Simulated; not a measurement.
# CdS (wurtzite): the structure under pressure

The task, for CdS (wurtzite): follow the structure under pressure; the runs are relaxing cell and atoms and phonons.

Computed with an electronic-structure code (DFT PBEsol, scalar-relativistic, plane waves, PAW, unless a step's input says otherwise).

**The experiment to reproduce.**

A printed reference work, data compilation reports, for a bulk crystal of CdS at 300 K: lattice constant a 4.1354 ± 0.0008 Å; lattice constant c 6.712 ± 0.0007 Å.

The runs below are set against these values where they give the same quantity.

## Step 1: The system as given

Symmetry: P6_3mc, No. 186, hexagonal system. The conventional cell has a = 4.140 Å, b = 4.140 Å, c = 6.720 Å, α = 90.00°, β = 90.00°, γ = 120.00°. Around Cd (site symmetry 3m) lie 4 S at 2.53 Å. S (site symmetry 3m) has 4 Cd at 2.53 Å as nearest neighbours.

Coordinates:

```cif
data_structure
_symmetry_space_group_name_H-M 'P6_3mc'
_symmetry_Int_Tables_number 186
_cell_length_a 4.1400
_cell_length_b 4.1400
_cell_length_c 6.7200
_cell_angle_alpha 90.000
_cell_angle_beta 90.000
_cell_angle_gamma 120.000
_cell_volume 99.75
loop_
_atom_site_label
_atom_site_type_symbol
_atom_site_symmetry_multiplicity
_atom_site_Wyckoff_symbol
_atom_site_fract_x
_atom_site_fract_y
_atom_site_fract_z
_atom_site_occupancy
Cd1 Cd 2 b 0.33333 0.66667 0.00000 1
S1 S 2 b 0.33333 0.66667 0.37700 1
```

## Step 2: Cell and atoms relaxed at 0 GPa

input.yaml

```yaml
crystal:
  lattice:
    - [4.14, 0.0, 0.0]
    - [-2.07, 3.5853451717, 0.0]
    - [0.0, 0.0, 6.72]
  atoms:
    - { symbol: Cd, position: [0.3333333333, 0.6666666667, 0.0] }
    - { symbol: Cd, position: [0.6666666667, 0.3333333333, 0.5] }
    - { symbol: S, position: [0.3333333333, 0.6666666667, 0.377] }
    - { symbol: S, position: [0.6666666667, 0.3333333333, 0.877] }
scf:
  occupations: { method: fixed }
output:
  forces: true
  stress: true
  eigenvalues: true
  write_density: true
  write_potential: true
  elf: true
  volumetric_format: npy
hamiltonian:
  xc: pbesol
basis:
  ecutwfc: 500
kpoints:
  mp_grid: { grid: [9, 9, 6] }
relax:
  f_tol: 0.001
  max_steps: 60
  cell: { stress_tol: 0.005, p_target: 0 }
```

Started as:

```
$ dft run input.yaml --threads 4 --pin off --max-ram 10240MiB --backend cpu --events-out ev --progress --plain --runs-dir out
```

What it wrote, cut to the lines that bear on the results:

```text
Warning: RAYON_NUM_THREADS=4 ignored (pool sized by the plan → 4); use --threads N
[...]
Pseudopotentials: kind: paw
Pseudopotential: Cd, paw, valence charge 20, recommended cutoff 420 eV (normal), Cd.paw
Pseudopotential: S, paw, valence charge 6, recommended cutoff 420 eV (normal), S.paw
Functional definition: PBEsol
[...]
Crystal: 4 atoms, lattice volume = 99.747 Å³
Basis set: ecut = 500 eV, 2539 PW (Γ), exchange–correlation on 64×64×100 points (8 copies of the dense FFT grid, shifted against one another)
Bands: 32, of which v1, the nominal top of the filled ones, is band 26 counted from 1 (25 counted from 0)
Symmetry: 12 space group operations
Space group: P63mc (ITA 186), of the structure as read, at distance tolerance 4.6e-5 Å
[...]
--- Relaxed structure (4 steps of the walk, 4 accepted, 1 SCFs on fresh bases) ---
  F+E_penalty+E_count = -18140.45620630 eV   max|allowed force component| = 5.140e-4 eV/Å   (the final SCF, on the basis selected at the relaxed cell)
  cell:  # Å, volume = 98.8218 Å³
    - [4.123846711301966, 4.584683536941771e-34, -8.0231961896481e-34]
    - [-2.061923355650983, 3.5713560133004143, -3.5836981662601107e-19]
    - [5.581353871034311e-34, -6.716913023456025e-19, 6.709919486572989]
  atoms:
    - { symbol: Cd, position: [0.3333333333333333, 0.6666666666666666, 0.00022256352255684524] }
    - { symbol: Cd, position: [0.6666666666666666, 0.3333333333333333, 0.5002225635225568] }
    - { symbol: S, position: [0.3333333333333333, 0.6666666666666666, 0.3767774364774431] }
    - { symbol: S, position: [0.6666666666666666, 0.3333333333333333, 0.876777436477443] }
```

Wall time 26 s (4 threads of Arm Neoverse V1, shared host); peak memory 0.51 GiB.

Step by step:

| step | E - E(step 1) (eV/cell) | largest force component (eV/Å) | pressure (GPa) | volume (Å³) |
| --- | --- | --- | --- | --- |
| 1 | 0.0000 | 0.0035 | -0.56 | 99.75 |
| 2 | -0.0017 | 0.0010 | 0.02 | 98.80 |
| 3 | -0.0017 | 0.0012 | 0.00 | 98.82 |
| 4 | -0.0017 | 0.0005 | 0.00 | 98.82 |
| 5 | -0.0017 | 0.0005 | 0.00 | 98.82 |

Step 1 is the start. Step 5 repeats the geometry before it on a plane-wave basis chosen anew for that cell, so its energy need not be comparable with the rows above.

«Before» is this run's own start.

|  | before | after | change |
| --- | --- | --- | --- |
| a (Å) | 4.140 | 4.124 | -0.4 % |
| b (Å) | 4.140 | 4.124 | -0.4 % |
| c (Å) | 6.720 | 6.710 | -0.2 % |
| volume (Å³/atom) | 24.94 | 24.71 | -0.9 % |
| shortest distance (Å) | 2.529 | 2.521 | -0.3 % |
| space group (0.01 Å) | P6_3mc | P6_3mc | same |

Forces and stress were held to the start's 12 operations: a distortion of lower symmetry was not tested.

Density in a lattice plane of the grid's cell (edges 4.12 and 6.71 Å, at 0.333 of the third edge), which holds Cd and S.

Ten even steps from ' ' (0.02 e/Å³) to '@' (24.56 e/Å³):
```
                            
                            
                            
                            
                            
                            
                            
                  ....      
              ..--**++::    
              ..++@@@@==    
              ..--**++::    
                  ....      
                            
                            
                            
                            
                            
                            
                            
                            
```
Columns run along the first of these edges and rows up along the second, over one cell in 14 and 20 even steps from the bottom left corner. Atoms in the plane (fractional): Cd at (0.67, 0.50), S at (0.67, 0.88).

ELF in the same plane.

Values, 12 rows by 8 columns:
```
0.36 0.14 0.16 0.61 0.85 0.23 0.51 0.85
0.46 0.10 0.15 0.66 0.81 0.31 0.53 0.82
0.27 0.04 0.07 0.43 0.76 0.86 0.84 0.68
0.08 0.02 0.03 0.12 0.19 0.20 0.20 0.18
0.13 0.12 0.12 0.15 0.32 0.52 0.47 0.24
0.19 0.45 0.37 0.16 0.45 0.87 0.73 0.33
0.36 0.67 0.63 0.21 0.29 0.52 0.47 0.20
0.46 0.65 0.63 0.32 0.15 0.22 0.19 0.16
0.27 0.43 0.39 0.19 0.07 0.07 0.06 0.09
0.08 0.13 0.12 0.06 0.04 0.04 0.04 0.04
0.13 0.17 0.16 0.13 0.31 0.48 0.45 0.23
0.19 0.18 0.16 0.31 0.78 0.82 0.82 0.68
```
Columns run along the first of these edges and rows up along the second, over one cell in 8 and 12 even steps from the bottom left corner. Atoms in the plane (fractional): Cd at (0.67, 0.50), S at (0.67, 0.88).

Both are smooth fields of the valence electrons: close to the nuclei they are not physical.

The highest ELF values outside the cores: 0.88 in the shell around S, 0.8 Å from S.

## Step 3: Cell and atoms relaxed at 1 GPa

It takes the final geometry of step 2.

input.yaml

```yaml
crystal:
  lattice:
    - [4.1238467113, 0.0, 0.0]
    - [-2.0619233557, 3.5713560133, 0.0]
    - [0.0, 0.0, 6.7099194866]
  atoms:
    - { symbol: Cd, position: [0.3333333333, 0.6666666667, 0.0002225635] }
    - { symbol: Cd, position: [0.6666666667, 0.3333333333, 0.5002225635] }
    - { symbol: S, position: [0.3333333333, 0.6666666667, 0.3767774365] }
    - { symbol: S, position: [0.6666666667, 0.3333333333, 0.8767774365] }
scf:
  occupations: { method: fixed }
output:
  forces: true
  stress: true
  eigenvalues: true
hamiltonian:
  xc: pbesol
basis:
  ecutwfc: 500
kpoints:
  mp_grid: { grid: [9, 9, 6] }
relax:
  f_tol: 0.001
  max_steps: 60
  cell: { stress_tol: 0.005, p_target: 1 }
```

Started as:

```
$ dft run input.yaml --threads 4 --pin off --max-ram 10240MiB --backend cpu --events-out ev --progress --plain --runs-dir out
```

What it wrote:

```text
Warning: RAYON_NUM_THREADS=4 ignored (pool sized by the plan → 4); use --threads N
Engine: dft, aarch64-unknown-linux-gnu
[... 4 set-up lines as earlier in the session ...]
  exchange = pbesol_x
  correlation = pbesol_c
Crystal: 4 atoms, lattice volume = 98.822 Å³
Basis set: ecut = 500 eV, 2539 PW (Γ), exchange–correlation on 64×64×100 points (8 copies of the dense FFT grid, shifted against one another)
Bands: 32, of which v1, the nominal top of the filled ones, is band 26 counted from 1 (25 counted from 0)
[... 2 set-up lines as earlier in the session ...]
k-points: 48 of 486 (time reversal used)
Non-local potential: Cd, projectors of the file, l = 0: 3, l = 1: 2, l = 2: 2, l = 3: 1
Non-local potential: S, projectors of the file, l = 0: 2, l = 1: 2, l = 2: 2
PAW form: soft (Blöchl's): semilocal exchange-correlation on the pseudo side does not see the compensation charge
PAW frozen core: Cd, regenerated for the run's functional, and the local potential with it (the file was generated under x = pbe(κ = 0.804, μ = 0.2195149727645171), c = pbe(β = 0.06672455060314922))
PAW frozen core: S, regenerated for the run's functional, and the local potential with it (the file was generated under x = pbe(κ = 0.804, μ = 0.2195149727645171), c = pbe(β = 0.06672455060314922))
PAW one-centre angular grid: Cd, 590 points (default); XC on 64 Gauss nodes
PAW one-centre angular grid: S, 110 points (default); XC on 64 Gauss nodes
Initial density: superposition of atomic densities (neutral atoms: chi_scale 0, normalization atom), corrected by the library's trained network
Initial wavefunctions: pseudopotential atomic-orbital guess
Functional: x = pbesol(κ = 0.804, μ = 0.12345679012345678), c = pbesol(β = 0.046)
SCF iter   1: F=—  HF=-18140.466585 eV  |F-HF|=—  |Δ(HF+E_count)|=         —  Δρ=5.27e-3  dr2=3.65e-2  ethr=1.77e-3  ⟨swp⟩=4.9  Hψ=5214  notcnv=0  defer=188
preconditioner: auto → Resta (q_TF=auto, 2.451 Å⁻¹)  ε∞=4.8  [insulator: Δε(μ)=1.025 eV  Ē_g=11.550 eV  n_scr=22 (ndim 8)  ℏωp=22.4 eV  f_vac=0.125  ε∞_Penn≈4.8]
SCF iter   2: F=—  HF=-18140.457620 eV  |F-HF|=—  |Δ(HF+E_count)|=   8.96e-3  Δρ=1.96e-3  dr2=6.20e-3  ethr=7.02e-5  ⟨swp⟩=3.0  Hψ=2861  notcnv=0  defer=190
SCF iter   3: F=—  HF=-18140.456066 eV  |F-HF|=—  |Δ(HF+E_count)|=   1.55e-3  Δρ=4.82e-4  dr2=2.71e-4  ethr=1.19e-5  ⟨swp⟩=2.0  Hψ=2352  notcnv=0  defer=190
SCF iter   4: F=—  HF=-18140.456133 eV  |F-HF|=—  |Δ(HF+E_count)|=   6.72e-5  Δρ=2.09e-4  dr2=6.12e-5  ethr=5.21e-7  ⟨swp⟩=2.3  Hψ=2295  notcnv=0  defer=190
SCF iter   5: F=—  HF=-18140.456199 eV  |F-HF|=—  |Δ(HF+E_count)|=   6.51e-5  Δρ=4.97e-5  dr2=3.35e-6  ethr=1.18e-7  ⟨swp⟩=2.6  Hψ=2487  notcnv=0  defer=81
SCF iter   6: F=—  HF=-18140.456206 eV  |F-HF|=—  |Δ(HF+E_count)|=   7.08e-6  Δρ=1.30e-5  dr2=2.47e-7  ethr=6.44e-9  ⟨swp⟩=2.0  Hψ=2319  notcnv=0  defer=118
SCF iter   7: F=-18140.456206 eV  HF=-18140.456206 eV  |F-HF|=3.07e-8  |Δ(HF+E_count)|=   6.01e-7  Δρ=2.99e-6  dr2=1.26e-8  ethr=1.92e-10  ⟨swp⟩=9.4  Hψ=7858  notcnv=0
SCF 1 converged in 7 iterations: F = -18140.456206 eV  dr2 = 1.26e-8
relax step   1: F+E_penalty+E_count = -18140.45620629 eV  Δ(F+E_penalty+E_count) = +0.000e0 eV  max|allowed force component| = 5.211e-4 eV/Å  Δτ_max = 0.0000 Å  P = -0.001 GPa  Ω = 98.822 Å³  (7 SCF iters, dr2 threshold 1.00e-7 eV, accepted)
Crystal: 4 atoms, lattice volume = 97.192 Å³
Basis set: ecut = 500 eV, 2515 PW (Γ), exchange–correlation on 64×64×100 points (8 copies of the dense FFT grid, shifted against one another)
Initial density: handed on by an earlier stage of this run
Initial wavefunctions: those handed on with the density
iter 1 solved again at ethr=5.82e-7 eV; its pass at ethr=3.10e-3 eV (dr2=3.03e-4 eV) is discarded
SCF iter   1: F=—  HF=-18140.451050 eV  |F-HF|=—  |Δ(HF+E_count)|=         —  Δρ=5.03e-4  dr2=3.12e-4  ethr=5.82e-7  ⟨swp⟩=1.8  Hψ=6404  notcnv=0  defer=189
preconditioner: auto → Resta (q_TF=auto, 2.458 Å⁻¹)  ε∞=4.8  [insulator: Δε(μ)=1.133 eV  Ē_g=11.653 eV  n_scr=22 (ndim 8)  ℏωp=22.6 eV  f_vac=0.106  ε∞_Penn≈4.8]
SCF iter   2: F=—  HF=-18140.450990 eV  |F-HF|=—  |Δ(HF+E_count)|=   6.07e-5  Δρ=2.21e-4  dr2=7.06e-5  ethr=5.82e-7  ⟨swp⟩=2.0  Hψ=1722  notcnv=0  defer=189
SCF iter   3: F=—  HF=-18140.450983 eV  |F-HF|=—  |Δ(HF+E_count)|=   6.21e-6  Δρ=7.72e-5  dr2=9.05e-6  ethr=1.36e-7  ⟨swp⟩=2.0  Hψ=1743  notcnv=0  defer=189
SCF iter   4: F=—  HF=-18140.450988 eV  |F-HF|=—  |Δ(HF+E_count)|=   4.43e-6  Δρ=2.92e-5  dr2=1.08e-6  ethr=1.74e-8  ⟨swp⟩=3.0  Hψ=2618  notcnv=0  defer=189
SCF iter   5: F=-18140.450989 eV  HF=-18140.450989 eV  |F-HF|=1.60e-7  |Δ(HF+E_count)|=   8.02e-7  Δρ=9.13e-6  dr2=7.59e-8  ethr=7.69e-10  ⟨swp⟩=8.9  Hψ=7719  notcnv=0
SCF 2 converged in 5 iterations: F = -18140.450989 eV  dr2 = 7.59e-8
relax step   2: F+E_penalty+E_count = -18140.45098873 eV  Δ(F+E_penalty+E_count) = +5.218e-3 eV  max|allowed force component| = 6.217e-4 eV/Å  Δτ_max = 0.0001 Å  P = +1.058 GPa  Ω = 97.192 Å³  energy of the carried Pulay correction = +8.110e-5 eV  (5 SCF iters, dr2 threshold 4.00e-7 eV, accepted)
Crystal: 4 atoms, lattice volume = 97.280 Å³
iter 1 solved again at ethr=5.71e-9 eV; its pass at ethr=3.10e-3 eV (dr2=2.97e-6 eV) is discarded
SCF iter   1: F=—  HF=-18140.451542 eV  |F-HF|=—  |Δ(HF+E_count)|=         —  Δρ=3.47e-5  dr2=1.12e-6  ethr=5.71e-9  ⟨swp⟩=2.0  Hψ=6240  notcnv=0  defer=81
preconditioner: auto → Resta (q_TF=auto, 2.458 Å⁻¹)  ε∞=4.8  [insulator: Δε(μ)=1.127 eV  Ē_g=11.651 eV  n_scr=22 (ndim 8)  ℏωp=22.6 eV  f_vac=0.110  ε∞_Penn≈4.8]
SCF iter   2: F=—  HF=-18140.451554 eV  |F-HF|=—  |Δ(HF+E_count)|=   1.17e-5  Δρ=1.66e-5  dr2=2.38e-7  ethr=2.15e-9  ⟨swp⟩=2.0  Hψ=1735  notcnv=0  defer=81
SCF iter   3: F=—  HF=-18140.451554 eV  |F-HF|=—  |Δ(HF+E_count)|=   2.50e-8  Δρ=5.06e-6  dr2=2.21e-8  ethr=4.57e-10  ⟨swp⟩=2.0  Hψ=1737  notcnv=0  defer=81
SCF iter   4: F=-18140.451554 eV  HF=-18140.451554 eV  |F-HF|=6.22e-10  |Δ(HF+E_count)|=   2.35e-9  Δρ=1.74e-6  dr2=3.43e-9  ethr=2.38e-11  ⟨swp⟩=7.2  Hψ=7124  notcnv=0
SCF 3 converged in 4 iterations: F = -18140.451554 eV  dr2 = 3.43e-9
relax step   3: F+E_penalty+E_count = -18140.45155362 eV  Δ(F+E_penalty+E_count) = -5.649e-4 eV  max|allowed force component| = 7.637e-4 eV/Å  Δτ_max = 0.0002 Å  P = +0.998 GPa  Ω = 97.280 Å³  energy of the carried Pulay correction = +7.666e-5 eV  (4 SCF iters, dr2 threshold 1.24e-8 eV, accepted)
Basis set: ecut = 500 eV, 2539 PW (Γ), exchange–correlation on 60×60×100 points (8 copies of the dense FFT grid, shifted against one another)
Initial wavefunctions: pseudopotential atomic-orbital guess (no wavefunctions were taken with the density)
iter 1 solved again at ethr=1.11e-7 eV; its pass at ethr=3.10e-3 eV (dr2=5.76e-5 eV) is discarded
SCF iter   1: F=—  HF=-18140.451495 eV  |F-HF|=—  |Δ(HF+E_count)|=         —  Δρ=1.08e-5  dr2=1.26e-8  ethr=1.11e-7  ⟨swp⟩=3.0  Hψ=9151  notcnv=0  defer=190
eigensolver tolerance schedule: the retry pair's looser diagonalisation over-reported the residual by 4588.00 of it (diagonalisation noise at 0.20 of the residual, at the tolerance the schedule requests for it); recorded, not acted on — ethr = c·dr2/N_el stays at c = 1.0e-1
preconditioner: auto → Resta (q_TF=auto, 2.458 Å⁻¹)  ε∞=4.8  [insulator: Δε(μ)=1.127 eV  Ē_g=11.652 eV  n_scr=22 (ndim 8)  ℏωp=22.6 eV  f_vac=0.109  ε∞_Penn≈4.8]
SCF iter   2: F=—  HF=-18140.451481 eV  |F-HF|=—  |Δ(HF+E_count)|=   1.43e-5  Δρ=5.54e-6  dr2=5.41e-9  ethr=2.42e-11  ⟨swp⟩=2.9  Hψ=2819  notcnv=0  defer=186
SCF iter   3: F=—  HF=-18140.451481 eV  |F-HF|=—  |Δ(HF+E_count)|=   8.11e-9  Δρ=1.08e-6  dr2=4.22e-10  ethr=1.04e-11  ⟨swp⟩=2.3  Hψ=2280  notcnv=0  defer=186
SCF iter   4: F=—  HF=-18140.451481 eV  |F-HF|=—  |Δ(HF+E_count)|=  7.28e-11  Δρ=2.38e-7  dr2=6.56e-11  ethr=8.12e-13 (applied; sched 1.00e-12)  ⟨swp⟩=2.0  Hψ=2354  notcnv=0  defer=186
SCF iter   5: F=—  HF=-18140.451481 eV  |F-HF|=—  |Δ(HF+E_count)|=  5.46e-11  Δρ=7.75e-8  dr2=7.02e-12  ethr=1.26e-13 (applied; sched 1.00e-12)  ⟨swp⟩=2.6  Hψ=2298  notcnv=0  defer=186
SCF iter   6: F=—  HF=-18140.451481 eV  |F-HF|=—  |Δ(HF+E_count)|=    0.00e0  Δρ=4.08e-8  dr2=7.87e-13  ethr=1.35e-14 (applied; sched 1.00e-12)  ⟨swp⟩=2.0  Hψ=2292  notcnv=0  defer=186
SCF iter   7: F=-18140.451481 eV  HF=-18140.451481 eV  |F-HF|=7.28e-12  |Δ(HF+E_count)|=    0.00e0  Δρ=5.25e-9  dr2=3.14e-14  ethr=1.00e-12  ⟨swp⟩=9.4  Hψ=7696  notcnv=0
SCF 4 converged in 7 iterations: F = -18140.451481 eV  dr2 = 3.14e-14
relax step   4: F+E_penalty+E_count = -18140.45148062 eV  Δ(F+E_penalty+E_count) = +7.300e-5 eV  max|allowed force component| = 7.662e-4 eV/Å  Δτ_max = 0.0000 Å  P = +0.997 GPa  Ω = 97.280 Å³  stress off target by 3.44e-3 GPa  SCF on the basis re-selected at this cell (its energy is not comparable with the rows above)  (7 SCF iters)
basis re-selected at this cell: Δ(F+E_penalty+E_count) = +7.300e-5 eV, ΔP = -0.001 GPa vs the last step (what re-selecting the basis moved, of the pressure what is left beyond the Pulay correction that the steps carried, after the strain that the cell walked since its last selection, with what the two solves' SCF thresholds leave and, on support functions, any second-order correction that the steps lacked; it is no measure of the basis error at this ecutwfc). The dense FFT grid was sized anew with the basis: this SCF ran on 30×30×50 points, the steps before it on 32×32×50, so part of this shift can come from that change (see relax.cell in the input reference). This SCF's stress stands 3.44e-3 GPa from its target on what of the cell is left free (relax.cell.stress_tol is 5.00e-3 GPa) and its largest allowed force component is 7.66e-4 eV/Å (relax.f_tol is 1.00e-3 eV/Å): within both
SCF converged after 7 iterations
Free energy (F): -18140.451481 eV
Harris-Foulkes:  -18140.451481 eV  (|F-HF|=7.28e-12)
Internal energy: -18140.451481 eV  (E = F + TS)
E sigma→0 (E₀):  -18140.451481 eV
Fermi energy:    7.086001 eV
--- Per-component energies (eV) ---
  E_band       = -1006.082712
  E_kinetic    = 1223.838055
  E_local      = -7976.500806  (includes V_loc(G=0)·N_el)
  E_nonlocal   = 130.623863
  E_hartree    = 3661.076989
  E_xc         = -543.049696
  E_vxc        = -616.683142  (∫ρ·V_xc dr)
  E_paw        = -9196.369761  (= ΣΔE_a)
  E_vpaw       = -1089.514680  (= ΣTr[D̂ρ^β])
  E_aug_tail   = 0.000012  (compensation charges beyond the density's cutoff)
  E_ewald      = -5440.877955
  E_core_change = 0.807818  (= ΣΔE_core)
  E_smearing   = -0.000000  (= −TS)
  E_closure    = 0.000000  (closes the sum)
  Σ components = -18140.451481   (vs F -18140.451481, Δ=0.00e0)
--- Forces (eV/Å), atoms counted from 1 ---
  atom   1  Cd    -0.00000000    -0.00000000     0.00076633
  atom   2  Cd     0.00000000     0.00000000     0.00076633
  atom   3  S     -0.00000000    -0.00000000    -0.00076598
  atom   4  S      0.00000000     0.00000000    -0.00076598
  max |Σ_I F_I| component: 6.92e-7 eV/Å
--- Stress (GPa, compression-positive) ---
        0.996562       0.000000       0.000000
        0.000000       0.996562       0.000000
        0.000000       0.000000       0.998692
  P = ⅓ Tr σ = 0.9973 GPa (9.973 kbar)
--- Band table (eV; the first three rows and the last of 48) ---
  k-point 0: bands = ["-94.1497", "-94.1497", "-55.2512", "-55.2512", "-55.2511", "-55.2510", "-55.2510", "-55.2504", "-5.4217", "-4.9549", "-0.6935", "-0.6862", "-0.6862", "-0.5962", "-0.5962", "-0.2360", "-0.2360", "-0.1358", "-0.1358", "0.2234", "2.5063", "6.2856", "6.2856", "7.0344", "7.0860", "7.0860", "8.2130", "9.7839", "13.4416", "13.4416", "13.7321", "14.5638"]
  k-point 1: bands = ["-94.1497", "-94.1497", "-55.2512", "-55.2512", "-55.2511", "-55.2510", "-55.2510", "-55.2505", "-5.3898", "-4.9848", "-0.6820", "-0.6820", "-0.6749", "-0.6041", "-0.6041", "-0.2277", "-0.2277", "-0.1409", "-0.1409", "0.0637", "2.8284", "6.3357", "6.3357", "6.4568", "7.0284", "7.0284", "8.7452", "9.8224", "13.4642", "13.4693", "13.4693", "14.4047"]
  k-point 2: bands = ["-94.1497", "-94.1497", "-55.2511", "-55.2511", "-55.2511", "-55.2511", "-55.2509", "-55.2506", "-5.3028", "-5.0681", "-0.6692", "-0.6692", "-0.6243", "-0.6243", "-0.6077", "-0.2284", "-0.2061", "-0.2061", "-0.1559", "-0.1559", "3.5848", "5.5114", "6.4749", "6.4749", "6.8744", "6.8744", "9.4722", "9.9031", "13.0744", "13.5758", "13.5758", "13.7295"]
  k-point 47: bands = ["-94.1497", "-94.1497", "-55.2516", "-55.2516", "-55.2514", "-55.2514", "-55.2507", "-55.2507", "-4.8461", "-4.8461", "-0.4911", "-0.4911", "-0.4722", "-0.4722", "-0.2322", "-0.2322", "-0.2205", "-0.2205", "0.3938", "0.3938", "2.8924", "2.8924", "4.5081", "4.5081", "5.8991", "5.8991", "11.4161", "11.4161", "13.0398", "13.0398", "13.5158", "13.5158"]
--- Relaxed structure (3 steps of the walk, 3 accepted, 1 SCFs on fresh bases) ---
  F+E_penalty+E_count = -18140.45148062 eV   max|allowed force component| = 7.662e-4 eV/Å   (the final SCF, on the basis selected at the relaxed cell)
  cell:  # Å, volume = 97.2802 Å³
    - [4.102235524559941, 2.8716239306623415e-11, 2.8631279695405937e-35]
    - [-2.051117762304839, 3.552640176561533, 3.5275191269587443e-35]
    - [-4.658601422437769e-35, 9.317202844875538e-35, 6.67502390063718]
  atoms:
    - { symbol: Cd, position: [0.3333333333333333, 0.6666666666666666, 0.00024246235547566272] }
    - { symbol: Cd, position: [0.6666666666666666, 0.3333333333333333, 0.5002424623554756] }
    - { symbol: S, position: [0.3333333333333333, 0.6666666666666666, 0.3767575376445243] }
    - { symbol: S, position: [0.6666666666666666, 0.3333333333333333, 0.8767575376445241] }
```

Wall time 20 s (4 threads of Arm Neoverse V1, shared host); peak memory 0.5 GiB.

Step by step:

| step | E - E(step 1) (eV/cell) | largest force component (eV/Å) | pressure (GPa) | volume (Å³) |
| --- | --- | --- | --- | --- |
| 1 | 0.0000 | 0.0005 | 0.00 | 98.82 |
| 2 | 0.0052 | 0.0006 | 1.06 | 97.19 |
| 3 | 0.0047 | 0.0008 | 1.00 | 97.28 |
| 4 | 0.0047 | 0.0008 | 1.00 | 97.28 |

Step 1 is the start. Step 4 repeats the geometry before it on a plane-wave basis chosen anew for that cell, so its energy need not be comparable with the rows above.

«Before» is this run's own start.

|  | before | after | change |
| --- | --- | --- | --- |
| a (Å) | 4.124 | 4.102 | -0.5 % |
| b (Å) | 4.124 | 4.102 | -0.5 % |
| c (Å) | 6.710 | 6.675 | -0.5 % |
| volume (Å³/atom) | 24.71 | 24.32 | -1.6 % |
| shortest distance (Å) | 2.521 | 2.508 | -0.5 % |
| space group (0.01 Å) | P6_3mc | P6_3mc | same |

The run keeps the 12 symmetry operations of the start, so it could not have lowered the symmetry.

(Continued in part 2 of 4.)
